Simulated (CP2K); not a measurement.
# P2 (diphosphorus) at RI-MP2/ccGRB-T (density fitting, core potential, ngrids 5, wfc cutoff 150 Ry)

What is the vertical electron affinity of P2 (diphosphorus) at RI-MP2/ccGRB-T (density fitting, core potential, ngrids 5, wfc cutoff 150 Ry)? 

The results are computed with CP2K 2026.2.

1 further run of the same task is left out (it didn't finish). Runs told in other sessions of the task aren't counted.

**What is known from experiment.**

Diphosphorus, P₂: measured properties of the free molecule

All the values here are for P₂ in the gas and are taken from reference works.

Spectroscopy gives the geometry and the vibration of the molecule in its electronic ground state, X ¹Σg⁺. Ultraviolet spectroscopy puts the equilibrium P–P distance at 1.8931 Å [8]. Other compiled equilibrium distances are 1.8939 Å [5] and 1.89 Å [7], so the two more closely quoted lengths differ by 0.0008 Å. The harmonic vibrational constant ωₑ is given as 780.89 cm⁻¹ [5] and 780.8 cm⁻¹ [7]. Both are harmonic constants, to be compared with a calculated harmonic frequency; the observed fundamental lies a few cm⁻¹ lower because the bond is anharmonic.

Ionisation of the neutral molecule requires 10.53 eV [9] or 10.56 eV [7], a difference of 0.03 eV.

For dissociation into two phosphorus atoms, the energy D₀ of the ground state is 5.031 eV [5]. A second compilation gives a dissociation energy of 5.03 eV [6], and a third gives a P–P bond energy of 117 kcal/mol [4], or about 5.1 eV. D₀ is counted from the lowest vibrational level, so the well depth from a static calculation has to be reduced by the zero-point energy, about 0.05 eV, before the two are compared.

Thermochemical data give the enthalpy of formation of the gas from white phosphorus. The compiled values are 144.0 ± 2 kJ/mol at 298.15 K [3] and 143.65 ± 2.1 kJ/mol [1], which agree well within their uncertainties. An older value, 33.82 kcal/mol at 298.15 K [2], is lower by roughly 2 kJ/mol. White phosphorus is not the most stable form of the element, and a calculation that takes black phosphorus as its reference should give a larger enthalpy of formation.

Sources

[1] a printed reference work, on standard thermodynamic properties of minerals and elements
[2] a printed reference work, on heats and free energies of formation of compounds
[3] a printed reference work, on standard thermochemical values of elements and compounds
[4] a printed reference work, on lone pairs, electronegativity and diatomic bond energies
[5] a printed reference work, on spectroscopic constants of diatomic molecules
[6] a printed reference work, on electron affinities and diatomic molecule dissociation energies
[7] a printed reference work, on atomic polarizabilities and spectroscopic constants of diatomic molecules
[8] a printed reference work, on gas-phase molecular structures of inorganic molecules
[9] a printed reference work, on ionic radii, ionisation potentials and electron affinities

This is context; the session makes no direct comparison.

## (1) The system as given

P2: 2 atoms, total charge 0, spin state singlet. SMILES: `P#P`. The bond length is the measured one.

Bond lengths: P1–P2 1.893 Å.

## (2) The energy at RI-MP2/ccGRB-T (density fitting, core potential, ngrids 5, wfc cutoff 150 Ry)

File gas.inp:

```
&GLOBAL
 PROJECT_NAME gas
 RUN_TYPE ENERGY
 PRINT_LEVEL MEDIUM
&END GLOBAL

&FORCE_EVAL
 METHOD QS
 &DFT
  BASIS_SET_FILE_NAME BASIS_ccGRB_UZH
  POTENTIAL_FILE_NAME POTENTIAL_UZH
  AUTO_BASIS RI_AUX MEDIUM
  &QS
   METHOD GPW
   EPS_DEFAULT 1.0E-10
  &END QS
  &MGRID
   CUTOFF 280
   REL_CUTOFF 40
   NGRIDS 5
  &END MGRID
  &POISSON
   PERIODIC NONE
   POISSON_SOLVER MULTIPOLE
  &END POISSON
  &SCF
   SCF_GUESS ATOMIC
   EPS_SCF 1.0E-07
   MAX_SCF 150
   ADDED_MOS 3
   &DIAGONALIZATION
    ALGORITHM STANDARD
   &END DIAGONALIZATION
   &MIXING
    METHOD DIRECT_P_MIXING
    ALPHA 0.4
   &END MIXING
  &END SCF
  &XC
   &XC_FUNCTIONAL NONE
   &END XC_FUNCTIONAL
   &HF
    FRACTION 1
    &SCREENING
     EPS_SCHWARZ 1.0E-09
    &END SCREENING
    &MEMORY
     MAX_MEMORY 1050
    &END MEMORY
   &END HF
   &WF_CORRELATION
    &RI_MP2
    &END RI_MP2
    MEMORY 900
    &INTEGRALS
     ERI_METHOD GPW
     &WFC_GPW
      CUTOFF 150
      REL_CUTOFF 35
     &END WFC_GPW
    &END INTEGRALS
   &END WF_CORRELATION
  &END XC
  &PRINT
   &MOMENTS
    PERIODIC F
    REFERENCE COM
    MAX_MOMENT 1
   &END MOMENTS
   &MO ON
    ENERGIES T
    OCCUPATION_NUMBERS T
    NDIGITS 6
    &EACH
     QS_SCF 0
    &END EACH
    ADD_LAST NUMERIC
   &END MO
   &HIRSHFELD OFF
   &END HIRSHFELD
  &END PRINT
 &END DFT
 &SUBSYS
  &CELL
   ABC 10 10 11.9
   PERIODIC NONE
  &END CELL
  &COORD
   P      5.000000     5.000000     5.003300
   P      5.000000     5.000000     6.896700
  &END COORD
  &KIND P
   BASIS_SET ccGRB-T-q5
   POTENTIAL GTH-PBE0-q5
  &END KIND
 &END SUBSYS
&END FORCE_EVAL
```

On the command line:

```console
$ OMP_NUM_THREADS=1 cp2k.psmp gas.inp > gas.out
```

What it wrote:

```text
CP2K| version string:                                       CP2K version 2026.2
[...]
 GLOBAL| Method name                                                        CP2K
[...]
 GLOBAL| Run type                                                         ENERGY
[...]
 DFT| Spin restricted Kohn-Sham (RKS) calculation                            RKS
 DFT| Multiplicity                                                             1
[...]
 DFT| Charge                                                                   0
[...]
 QS| Method:                                                                 GPW
[...]
 QS| Density cutoff [a.u.]:                                                140.0
[...]
 QS| Relative density cutoff [a.u.]:                                        20.0
[...]
                             - Atoms:                                          2
[...]
                             - Spherical basis functions:                     58
[...]
 Number of electrons:                                                         10
[...]
     1 P_Mix/Diag. 0.40E+00    1.4     0.72019187       -12.5540331336 -1.26E+01
[...]
    14 DIIS/Diag.  0.19E-07    0.2     8.8404E-09       -12.7952686908 -1.19E-13
  *** SCF run converged in    14 steps ***
[...]
  Overlap energy of the core charge distribution:               0.00000000557907
  Self energy of the core charge distribution:                -34.25917927219874
  Core Hamiltonian energy:                                      6.87645122086734
  Hartree energy:                                              17.43587596429888
  Exchange-correlation energy:                                  0.00000000000000
  Hartree-Fock Exchange energy:                                -2.84841660939426
  Total energy:                                               -12.79526869084770
[...]
                     Mulliken Population Analysis
 #  Atom  Element  Kind  Atomic population                           Net charge
       1     P        1          5.000000                             -0.000000
       2     P        1          5.000000                              0.000000
 # Total charge                             10.000000                 -0.000000
[...]
  Dipole moment [Debye]
    X= -0.9690857E-11 Y= -0.9690829E-11 Z= -0.7680097E-11  Total=      0.0000000
[...]
 ENERGY| Total FORCE_EVAL ( QS ) energy [hartree]            -13.081589314191618
[...]
```

Run time: 31 s. Hardware: 1 thread of Arm Neoverse V2, shared host; peak memory 0.64 GiB.

## (3) The doublet anion, same level

File qs.inp:

```
&GLOBAL
  PROJECT_NAME qs
  RUN_TYPE ENERGY
  PRINT_LEVEL MEDIUM
&END GLOBAL
&FORCE_EVAL
  METHOD QUICKSTEP
  &DFT
    BASIS_SET_FILE_NAME BASIS_ccGRB_UZH
    POTENTIAL_FILE_NAME POTENTIAL_UZH
    AUTO_BASIS RI_AUX MEDIUM
    CHARGE -1
    MULTIPLICITY 2
    UKS T
    &QS
      METHOD GPW
      EPS_DEFAULT 1.0E-10
    &END QS
    &MGRID
      CUTOFF 280
      REL_CUTOFF 40
      NGRIDS 5
    &END MGRID
    &POISSON
      PERIODIC NONE
      POISSON_SOLVER MULTIPOLE
    &END POISSON
    &SCF
      SCF_GUESS ATOMIC
      EPS_SCF 1.0E-07
      MAX_SCF 60
      ADDED_MOS 3
      &DIAGONALIZATION
        ALGORITHM STANDARD
      &END DIAGONALIZATION
      &MIXING
        METHOD DIRECT_P_MIXING
        ALPHA 0.4
      &END MIXING
    &END SCF
    &XC
      &XC_FUNCTIONAL NONE
      &END XC_FUNCTIONAL
      &HF
        FRACTION 1
        &SCREENING
          EPS_SCHWARZ 1.0E-09
          SCREEN_ON_INITIAL_P F
        &END SCREENING
        &INTERACTION_POTENTIAL
          POTENTIAL_TYPE COULOMB
        &END INTERACTION_POTENTIAL
        &MEMORY
          MAX_MEMORY 1050
        &END MEMORY
      &END HF
      &WF_CORRELATION
        &RI_MP2
        &END RI_MP2
        MEMORY 900
        &INTEGRALS
          ERI_METHOD GPW
          &WFC_GPW
            CUTOFF 150
            REL_CUTOFF 35
          &END WFC_GPW
        &END INTEGRALS
      &END WF_CORRELATION
    &END XC
    &PRINT
      &MOMENTS
        PERIODIC F
        REFERENCE COM
        MAX_MOMENT 1
      &END MOMENTS
      &MO ON
        ENERGIES T
        OCCUPATION_NUMBERS T
        NDIGITS 6
        &EACH
          QS_SCF 0
        &END EACH
        ADD_LAST NUMERIC
      &END MO
      &HIRSHFELD OFF
      &END HIRSHFELD
    &END PRINT
  &END DFT
  &SUBSYS
    &CELL
      ABC [angstrom] 10 10 11.9
      PERIODIC NONE
    &END CELL
    &COORD
      P      5.000000     5.000000     5.003300
      P      5.000000     5.000000     6.896700
    &END COORD
    &KIND P
      BASIS_SET ccGRB-T-q5
      POTENTIAL GTH-PBE0-q5
    &END KIND
  &END SUBSYS
&END FORCE_EVAL
```

On the command line:

```console
$ OMP_NUM_THREADS=1 cp2k.psmp -i qs.inp > qs.out 2>&1
```

What it wrote:

```text
CP2K| version string:                                       CP2K version 2026.2
[...]
 GLOBAL| Method name                                                        CP2K
[...]
 GLOBAL| Run type                                                         ENERGY
[...]
 DFT| Spin unrestricted (spin-polarized) Kohn-Sham calculation               UKS
 DFT| Multiplicity                                                             2
[...]
 DFT| Charge                                                                  -1
[...]
 QS| Method:                                                                 GPW
[...]
 QS| Density cutoff [a.u.]:                                                140.0
[...]
 QS| Relative density cutoff [a.u.]:                                        20.0
[...]
                             - Atoms:                                          2
[...]
                             - Spherical basis functions:                     58
[...]
 Number of electrons:                                                          6
[...]
     1 P_Mix/Diag. 0.40E+00    1.5     0.41249644       -12.9514017140 -1.30E+01
[...]
    18 DIIS/Diag.  0.83E-07    0.4     0.00000001       -12.7961705030 -1.28E-13
  *** SCF run converged in    18 steps ***
[...]
  Overlap energy of the core charge distribution:               0.00000000557907
  Self energy of the core charge distribution:                -34.25917927219874
  Core Hamiltonian energy:                                      7.17255395408288
  Hartree energy:                                              17.39482042769616
  Exchange-correlation energy:                                  0.00000000000000
  Hartree-Fock Exchange energy:                                -3.10436561813384
  Total energy:                                               -12.79617050297447
[...]
  Ideal and single determinant S**2 :                    0.750000       0.778238
[...]
                     Mulliken Population Analysis
 #  Atom  Element  Kind  Atomic population (alpha,beta) Net charge  Spin moment
       1     P        1         3.000000     2.500000    -0.500000     0.500000
       2     P        1         3.000000     2.500000    -0.500000     0.500000
 # Total charge and spin        6.000000     5.000000    -1.000000     1.000000
[...]
  Dipole moment [Debye]
    X= -0.5152290E-11 Y= -0.5166661E-11 Z= -0.7768141E-11  Total=      0.0000000
[...]
 ENERGY| Total FORCE_EVAL ( QS ) energy [hartree]            -13.079839362967100
[...]
```

Wall time 35 s (1 thread of Arm Neoverse V2, shared host); peak memory 0.67 GiB.

## (4) Outcome

At RI-MP2/ccGRB-T (density fitting, core potential, ngrids 5, wfc cutoff 150 Ry):

| quantity | value |
| --- | --- |
| singlet P2: total energy | -13.08159 Eh |
| singlet P2: dipole moment (of the density that the program reports) | 0.00 D |
| singlet P2: HOMO energy (Hartree–Fock orbitals) | -10.05 eV |
| singlet P2: LUMO energy (Hartree–Fock orbitals) | 0.60 eV |
| singlet P2: HOMO–LUMO gap (Hartree–Fock orbitals) | 10.65 eV |
| singlet P2: correlation energy | -286.3 mEh |
| doublet anion: total energy | -13.07984 Eh |
| doublet anion: HOMO energy (Hartree–Fock orbitals) (highest over α and β) | -0.70 eV |
| doublet anion: LUMO energy (Hartree–Fock orbitals) (lowest over α and β) | 6.61 eV |
| doublet anion: correlation energy | -283.7 mEh |
| doublet anion: ⟨S²⟩ of the reference determinant | 0.778 |
| vertical electron affinity (to the doublet anion) | -0.048 eV |

In words: The anion lies 0.05 eV (4.6 kJ/mol) above the neutral: the electron isn't bound at this level, and such a value depends on the basis. Without diffuse functions anions come out too high.
